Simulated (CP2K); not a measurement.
# CS (carbon monosulfide), step by step

Wanted: energy and gradient (singlet CS, PBE/TZV2P-MOLOPT-PBE-GTH), then energy and forces (doublet CS+, UPBE/TZV2P-MOLOPT-PBE-GTH), then energy and forces (singlet CS, PBE/TZV2P-MOLOPT-PBE-GTH), then energy and gradient (doublet CS+, UPBE/TZV2P-MOLOPT-PBE-GTH), then energy and forces (singlet CS, PBE/TZV2P-MOLOPT-PBE-GTH), then energy and gradient (doublet CS+, UPBE/TZV2P-MOLOPT-PBE-GTH) of CS. The setting varied is the overall precision threshold. 

Program for the calculation: CP2K 2026.2.

6 further runs of the same task are left out: 6 set aside as unsound or not needed.

**What is known from experiment.**

Carbon monosulfide is a diatomic molecule, described here in the gas phase. The values are compiled ones from reference works.

The equilibrium distance between carbon and sulfur is given as 1.53 Å [5], and a second compilation puts the bond length at 1.5349 Å [7], which rounds to the same figure. The rotational constant of the vibrational ground state, B₀, is 0.817085 cm⁻¹ [9]. Zero-point vibration makes B₀ smaller, by roughly 0.4 %, than the constant Bₑ that follows from a calculated equilibrium bond length.

The electric dipole moment is listed as 1.958 D [4] and as 1.98 D [5], a difference of about 0.02 D.

For the first ionisation energy, one compilation gives 11.33 ± 0.01 eV [1] and another 11.71 eV [2]. The higher figure is an old one and lies well above the usual value of about 11.3 eV, so the lower is to be preferred. Electron spectroscopy gives a vertical ionisation energy of 11.4 eV for the outermost valence shell [3]; this refers to ionisation at the geometry of the neutral molecule, and is to be compared with a calculation in which the ion is not allowed to relax. The electron affinity is small, at 0.21 eV [6] or 0.20 eV [2].

The energy needed to break the molecule into its atoms is listed as 173.6 ± 3.5 kcal/mol [7], an old value; more recent work places it slightly lower. The proton affinity, which measures the energy released when the gaseous molecule takes up a proton, is 791.5 kJ/mol [8].

Sources

[1] a printed reference work, on ionization potentials of gas-phase molecules
[2] a printed reference work, on absolute electronegativity and hardness of atoms and ligands
[3] a printed reference work, on molecular photoionization in astrophysics and aeronomy
[4] a printed reference work, on electric dipole moments of small molecules
[5] a printed reference work, on bond lengths and dipole moments of small molecules
[6] a printed reference work, on molecular dipole moments, polarizabilities and electron affinities
[7] a printed reference work, on bond lengths and energies of heteronuclear diatomics
[8] a printed reference work, on gas-phase proton affinities of small molecules
[9] a printed reference work, on infrared, rotational and Raman spectroscopy of small molecules

This is context; the session makes no direct comparison.

### 1 The molecule

CS: 2 atoms, total charge 0, spin state singlet. As SMILES, `[C-]#[S+]`. Geometry: the measured bond length.

Bond lengths: C1–S2 1.535 Å.

### 2 Energy and forces at PBE/TZV2P-MOLOPT-PBE-GTH (core potential) (run 1)

Input file qs.inp:

```
&FORCE_EVAL
   METHOD QS
   &DFT
      BASIS_SET_FILE_NAME BASIS_MOLOPT_UZH
      POTENTIAL_FILE_NAME POTENTIAL_UZH
      CHARGE 0
      MULTIPLICITY 1
      &QS
         METHOD GPW
         EPS_DEFAULT 1.0E-10
      &END QS
      &MGRID
         CUTOFF 400
         REL_CUTOFF 50
         NGRIDS 4
      &END MGRID
      &POISSON
         PERIODIC NONE
         POISSON_SOLVER MULTIPOLE
      &END POISSON
      &SCF
         SCF_GUESS ATOMIC
         EPS_SCF 1.0E-06
         MAX_SCF 50
         &OT ON
            MINIMIZER DIIS
            PRECONDITIONER FULL_ALL
         &END OT
         &OUTER_SCF
            EPS_SCF 1.0E-06
            MAX_SCF 10
         &END OUTER_SCF
      &END SCF
      &XC
         &XC_FUNCTIONAL PBE
         &END XC_FUNCTIONAL
      &END XC
      &PRINT
         &MOMENTS
            PERIODIC F
            REFERENCE COM
            MAX_MOMENT 1
         &END MOMENTS
         &MO_CUBES
            NLUMO 5
            NHOMO -1
            WRITE_CUBE F
         &END MO_CUBES
         &HIRSHFELD OFF
         &END HIRSHFELD
      &END PRINT
   &END DFT
   &SUBSYS
      &CELL
         ABC [angstrom] 7 7 8.5
         PERIODIC NONE
      &END CELL
      &COORD
         C      0.000000     0.000000     0.000000
         S      0.000000     0.000000     1.534941
      &END COORD
      &TOPOLOGY
         &CENTER_COORDINATES
         &END CENTER_COORDINATES
      &END TOPOLOGY
      &KIND C
         BASIS_SET TZV2P-MOLOPT-PBE-GTH-q4
         POTENTIAL GTH-PBE-q4
      &END KIND
      &KIND S
         BASIS_SET TZV2P-MOLOPT-PBE-GTH-q6
         POTENTIAL GTH-PBE-q6
      &END KIND
   &END SUBSYS
   &PRINT
      &FORCES ON
      &END FORCES
   &END PRINT
&END FORCE_EVAL

&GLOBAL
   PROJECT qs
   RUN_TYPE ENERGY_FORCE
   PRINT_LEVEL MEDIUM
&END GLOBAL
```

Command:

```console
$ OMP_NUM_THREADS=2 cp2k.psmp qs.inp > qs.out
```

Standard output:

```text
CP2K| version string:                                       CP2K version 2026.2
[...]
 GLOBAL| Method name                                                        CP2K
[...]
 GLOBAL| Run type                                                   ENERGY_FORCE
[...]
 DFT| Spin restricted Kohn-Sham (RKS) calculation                            RKS
 DFT| Multiplicity                                                             1
[...]
 DFT| Charge                                                                   0
[...]
 FUNCTIONAL| PBE:
 QS| Method:                                                                 GPW
[...]
 QS| Density cutoff [a.u.]:                                                200.0
[...]
 QS| Relative density cutoff [a.u.]:                                        25.0
[...]
                             - Atoms:                                          2
[...]
                             - Spherical basis functions:                     58
[...]
 Number of electrons:                                                         10
[...]
     1 OT DIIS     0.15E+00    1.0     0.21910726       -14.9992093474 -1.50E+01
[...]
    19 OT DIIS     0.15E+00    1.3     0.00000073       -15.7936666613 -6.12E-11
  *** SCF run converged in    19 steps ***
[...]
  Overlap energy of the core charge distribution:               0.00000063021940
  Self energy of the core charge distribution:                -37.50465200971566
  Core Hamiltonian energy:                                      9.13409166473668
  Hartree energy:                                              16.36907020222754
  Exchange-correlation energy:                                 -3.79217714879795
  Total energy:                                               -15.79366666132999
[...]
 HOMO - LUMO gap [eV] :    3.940444
[...]
 ENERGY| Total FORCE_EVAL ( QS ) energy [hartree]            -15.793666661342217
[...]
```

Wall time 33 s (2 threads of AMD EPYC (Zen 3), shared host); peak memory 0.51 GiB.

### 3 The doublet cation: energy and forces at UPBE/TZV2P-MOLOPT-PBE-GTH (core potential) (run 2)

Input file job.inp:

```
&GLOBAL
 PROJECT_NAME job
 RUN_TYPE ENERGY_FORCE
 PRINT_LEVEL MEDIUM
&END GLOBAL

&FORCE_EVAL
 METHOD QUICKSTEP
 &DFT
  BASIS_SET_FILE_NAME BASIS_MOLOPT_UZH
  POTENTIAL_FILE_NAME POTENTIAL_UZH
  CHARGE 1
  MULTIPLICITY 2
  UKS T
  &QS
   METHOD GPW
   EPS_DEFAULT 1.0E-10
  &END QS
  # real-space grids
  &MGRID
   CUTOFF 400
   REL_CUTOFF 50
   NGRIDS 4
  &END MGRID
  # no periodic images
  &POISSON
   PERIODIC NONE
   POISSON_SOLVER MULTIPOLE
  &END POISSON
  &SCF
   SCF_GUESS ATOMIC
   EPS_SCF 1.0E-06
   MAX_SCF 50
   &OT ON
    MINIMIZER DIIS
    PRECONDITIONER FULL_ALL
   &END OT
   &OUTER_SCF
    EPS_SCF 1.0E-06
    MAX_SCF 8
   &END OUTER_SCF
  &END SCF
  &XC
   &XC_FUNCTIONAL PBE
   &END XC_FUNCTIONAL
  &END XC
  # extra output
  &PRINT
   &MOMENTS
    PERIODIC F
    REFERENCE COM
    MAX_MOMENT 1
   &END MOMENTS
   &MO_CUBES
    NLUMO 5
    NHOMO -1
    WRITE_CUBE F
   &END MO_CUBES
   &HIRSHFELD OFF
   &END HIRSHFELD
  &END PRINT
 &END DFT
 &SUBSYS
  &CELL
   ABC [angstrom] 7 7 8.5
   PERIODIC NONE
  &END CELL
  &COORD
   C      0.000000     0.000000     0.000000
   S      0.000000     0.000000     1.534941
  &END COORD
  &TOPOLOGY
   &CENTER_COORDINATES
   &END CENTER_COORDINATES
  &END TOPOLOGY
  &KIND C
   BASIS_SET TZV2P-MOLOPT-PBE-GTH-q4
   POTENTIAL GTH-PBE-q4
  &END KIND
  &KIND S
   BASIS_SET TZV2P-MOLOPT-PBE-GTH-q6
   POTENTIAL GTH-PBE-q6
  &END KIND
 &END SUBSYS
 &PRINT
  &FORCES ON
  &END FORCES
 &END PRINT
&END FORCE_EVAL
```

Command:

```console
$ OMP_NUM_THREADS=2 cp2k.psmp job.inp > job.out
```

Standard output:

```text
CP2K| version string:                                       CP2K version 2026.2
[...]
 GLOBAL| Method name                                                        CP2K
[...]
 GLOBAL| Run type                                                   ENERGY_FORCE
[...]
 DFT| Spin unrestricted (spin-polarized) Kohn-Sham calculation               UKS
 DFT| Multiplicity                                                             2
[...]
 DFT| Charge                                                                   1
[...]
 FUNCTIONAL| PBE:
 QS| Method:                                                                 GPW
[...]
 QS| Density cutoff [a.u.]:                                                200.0
[...]
 QS| Relative density cutoff [a.u.]:                                        25.0
[...]
                             - Atoms:                                          2
[...]
                             - Spherical basis functions:                     58
[...]
 Number of electrons:                                                          5
[...]
     1 OT DIIS     0.15E+00    2.6     0.11338566       -14.5670469846 -1.46E+01
[...]
    25 OT DIIS     0.15E+00    2.8     0.00000096       -15.3871089175 -2.57E-10
  *** SCF run converged in    25 steps ***
[...]
  Overlap energy of the core charge distribution:               0.00000063021940
  Self energy of the core charge distribution:                -37.50465200971566
  Core Hamiltonian energy:                                      8.81651045592813
  Hartree energy:                                              16.80029462135499
  Exchange-correlation energy:                                 -3.49926261530718
  Total energy:                                               -15.38710891752033
[...]
 HOMO - LUMO gap [eV] :    2.599254
[...]
 ENERGY| Total FORCE_EVAL ( QS ) energy [hartree]            -15.387108917630179
[...]
```

Wall time 79 s (2 threads of AMD EPYC (Zen 3), shared host); peak memory 0.61 GiB.

Run 3 isn't shown in full; the table further down has it.

### 4 The doublet cation: energy and forces at UPBE/TZV2P-MOLOPT-PBE-GTH (core potential) (run 4)

Input file mol.inp:

```
&global
  project_name mol
  run_type ENERGY_FORCE
  print_level MEDIUM
&end global

&force_eval
  method QS
  &dft
    basis_set_file_name BASIS_MOLOPT_UZH
    potential_file_name POTENTIAL_UZH
    charge 1
    multiplicity 2
    lsd T
    &qs
      method GPW
      eps_default 1.0E-12
    &end qs
    &mgrid
      cutoff 400
      rel_cutoff 50
      ngrids 4
    &end mgrid
    &poisson
      periodic NONE
      poisson_solver MULTIPOLE
    &end poisson
    &scf
      scf_guess ATOMIC
      eps_scf 1.0E-06
      max_scf 50
      &ot ON
        minimizer DIIS
        preconditioner FULL_ALL
      &end ot
      &outer_scf
        eps_scf 1.0E-06
        max_scf 8
      &end outer_scf
    &end scf
    &xc
      &xc_functional PBE
      &end xc_functional
    &end xc
    &print
      &moments
        periodic F
        reference COM
        max_moment 1
      &end moments
      &mo_cubes
        nlumo 5
        nhomo -1
        write_cube F
      &end mo_cubes
      &hirshfeld OFF
      &end hirshfeld
    &end print
  &end dft
  &subsys
    &cell
      abc [angstrom] 7 7 8.5
      periodic NONE
    &end cell
    &coord
      C      0.000000     0.000000     0.000000
      S      0.000000     0.000000     1.534941
    &end coord
    &topology
      &center_coordinates
      &end center_coordinates
    &end topology
    &kind C
      basis_set TZV2P-MOLOPT-PBE-GTH-q4
      potential GTH-PBE-q4
    &end kind
    &kind S
      basis_set TZV2P-MOLOPT-PBE-GTH-q6
      potential GTH-PBE-q6
    &end kind
  &end subsys
  &print
    &forces ON
    &end forces
  &end print
&end force_eval
```

Command:

```console
$ OMP_NUM_THREADS=2 cp2k.psmp mol.inp > mol.out
```

Standard output:

```text
CP2K| version string:                                       CP2K version 2026.2
[...]
 GLOBAL| Method name                                                        CP2K
[...]
 GLOBAL| Run type                                                   ENERGY_FORCE
[...]
 DFT| Spin unrestricted (spin-polarized) Kohn-Sham calculation               UKS
 DFT| Multiplicity                                                             2
[...]
 DFT| Charge                                                                   1
[...]
 FUNCTIONAL| PBE:
 QS| Method:                                                                 GPW
[...]
 QS| Density cutoff [a.u.]:                                                200.0
[...]
 QS| Relative density cutoff [a.u.]:                                        25.0
[...]
                             - Atoms:                                          2
[...]
                             - Spherical basis functions:                     58
[...]
 Number of electrons:                                                          5
[...]
     1 OT DIIS     0.15E+00    2.7     0.11338566       -14.5670469841 -1.46E+01
[...]
    25 OT DIIS     0.15E+00    2.5     0.00000096       -15.3871089171 -2.57E-10
  *** SCF run converged in    25 steps ***
[...]
  Overlap energy of the core charge distribution:               0.00000063021940
  Self energy of the core charge distribution:                -37.50465200971566
  Core Hamiltonian energy:                                      8.81651045612786
  Hartree energy:                                              16.80029462167002
  Exchange-correlation energy:                                 -3.49926261535364
  Total energy:                                               -15.38710891705202
[...]
 HOMO - LUMO gap [eV] :    2.599254
[...]
 ENERGY| Total FORCE_EVAL ( QS ) energy [hartree]            -15.387108917163047
[...]
```

Wall time 77 s (2 threads of AMD EPYC (Zen 3), shared host); peak memory 0.61 GiB.

Run 5 isn't shown in full; the table further down has it.

### 5 The doublet cation: energy and forces at UPBE/TZV2P-MOLOPT-PBE-GTH (core potential) (run 6)

Input file qs.inp:

```
&FORCE_EVAL
    METHOD QUICKSTEP
    &DFT
        BASIS_SET_FILE_NAME BASIS_MOLOPT_UZH
        POTENTIAL_FILE_NAME POTENTIAL_UZH
        CHARGE 1
        MULTIPLICITY 2
        UKS T
        &QS
            METHOD GPW
            EPS_DEFAULT 1.0E-14
        &END QS
        &MGRID
            CUTOFF 400
            REL_CUTOFF 50
            NGRIDS 4
        &END MGRID
        &POISSON
            PERIODIC NONE
            POISSON_SOLVER MULTIPOLE
        &END POISSON
        &SCF
            SCF_GUESS ATOMIC
            EPS_SCF 1.0E-06
            MAX_SCF 50
            &OT
                MINIMIZER DIIS
                PRECONDITIONER FULL_ALL
            &END OT
            &OUTER_SCF
                EPS_SCF 1.0E-06
                MAX_SCF 8
            &END OUTER_SCF
        &END SCF
        &XC
            &XC_FUNCTIONAL PBE
            &END XC_FUNCTIONAL
        &END XC
        &PRINT
            &MOMENTS
                PERIODIC F
                REFERENCE COM
                MAX_MOMENT 1
            &END MOMENTS
            &MO_CUBES
                NLUMO 5
                NHOMO -1
                WRITE_CUBE F
            &END MO_CUBES
            &HIRSHFELD OFF
            &END HIRSHFELD
        &END PRINT
    &END DFT
    &SUBSYS
        &CELL
            ABC 7 7 8.5
            PERIODIC NONE
        &END CELL
        &COORD
            C      0.000000     0.000000     0.000000
            S      0.000000     0.000000     1.534941
        &END COORD
        &TOPOLOGY
            &CENTER_COORDINATES
            &END CENTER_COORDINATES
        &END TOPOLOGY
        &KIND C
            BASIS_SET TZV2P-MOLOPT-PBE-GTH-q4
            POTENTIAL GTH-PBE-q4
        &END KIND
        &KIND S
            BASIS_SET TZV2P-MOLOPT-PBE-GTH-q6
            POTENTIAL GTH-PBE-q6
        &END KIND
    &END SUBSYS
    &PRINT
        &FORCES ON
        &END FORCES
    &END PRINT
&END FORCE_EVAL

&GLOBAL
    PROJECT qs
    RUN_TYPE ENERGY_FORCE
    PRINT_LEVEL MEDIUM
&END GLOBAL
```

Command:

```console
$ OMP_NUM_THREADS=2 cp2k.psmp -i qs.inp > qs.out 2>&1
```

Standard output:

```text
CP2K| version string:                                       CP2K version 2026.2
[...]
 GLOBAL| Method name                                                        CP2K
[...]
 GLOBAL| Run type                                                   ENERGY_FORCE
[...]
 DFT| Spin unrestricted (spin-polarized) Kohn-Sham calculation               UKS
 DFT| Multiplicity                                                             2
[...]
 DFT| Charge                                                                   1
[...]
 FUNCTIONAL| PBE:
 QS| Method:                                                                 GPW
[...]
 QS| Density cutoff [a.u.]:                                                200.0
[...]
 QS| Relative density cutoff [a.u.]:                                        25.0
[...]
                             - Atoms:                                          2
[...]
                             - Spherical basis functions:                     58
[...]
 Number of electrons:                                                          5
[...]
     1 OT DIIS     0.15E+00    2.4     0.11338566       -14.5670469841 -1.46E+01
[...]
    25 OT DIIS     0.15E+00    3.0     0.00000096       -15.3871089170 -2.55E-10
  *** SCF run converged in    25 steps ***
[...]
  Overlap energy of the core charge distribution:               0.00000063021940
  Self energy of the core charge distribution:                -37.50465200971566
  Core Hamiltonian energy:                                      8.81651045612868
  Hartree energy:                                              16.80029462167322
  Exchange-correlation energy:                                 -3.49926261535369
  Total energy:                                               -15.38710891704805
[...]
 HOMO - LUMO gap [eV] :    2.599254
[...]
 ENERGY| Total FORCE_EVAL ( QS ) energy [hartree]            -15.387108917158201
[...]
```

Run time: 79 s. Hardware: 2 threads of AMD EPYC (Zen 3), shared host; peak memory 0.61 GiB.

### 6 The series

| run | level | overall precision threshold | outer scf | partner | energy (Eh) | HOMO energy (eV) | LUMO energy (eV) | largest force (eV/Å) | wall time |
| --- | --- | --- | --- | --- | --- | --- | --- | --- | --- |
| 1 | PBE/TZV2P-MOLOPT-PBE-GTH (core potential) | 1e-10 | 10 | base | -15.793667 | -7.20 | -3.26 | 0.679 | 33 s |
| 2 | UPBE/TZV2P-MOLOPT-PBE-GTH (core potential) | 1e-10 | 8 | cation | -15.387109 | -16.94 | -14.34 | 1.984 | 79 s |
| 3 | PBE/TZV2P-MOLOPT-PBE-GTH (core potential) | 1e-12 | 10 | base | -15.793667 | -7.20 | -3.26 | 0.679 | 36 s |
| 4 | UPBE/TZV2P-MOLOPT-PBE-GTH (core potential) | 1e-12 | 8 | cation | -15.387109 | -16.94 | -14.34 | 1.984 | 77 s |
| 5 | PBE/TZV2P-MOLOPT-PBE-GTH (core potential) | 1e-14 | 10 | base | -15.793667 | -7.20 | -3.26 | 0.679 | 38 s |
| 6 | UPBE/TZV2P-MOLOPT-PBE-GTH (core potential) | 1e-14 | 8 | cation | -15.387109 | -16.94 | -14.34 | 1.984 | 79 s |

### 7 Results

| quantity | value |
| --- | --- |
| doublet cation, run 6: total energy | -15.38711 Eh |
| doublet cation, run 6: HOMO energy (highest over α and β) | -16.94 eV |
| doublet cation, run 6: LUMO energy (lowest over α and β) | -14.34 eV |
| doublet cation, run 6: ⟨S²⟩ | 0.802 |
| doublet cation, run 6: largest force on an atom | 1.984 eV/Å |
| vertical ionisation energy (to the doublet cation) | 11.063 eV |

In words: The vertical ionisation energy comes to 11.06 eV (1067 kJ/mol). −ε(HOMO) before ionisation, 7.20 eV, is 3.86 eV below this ionisation energy. All runs together took 5.7 min, the longest 79 s.
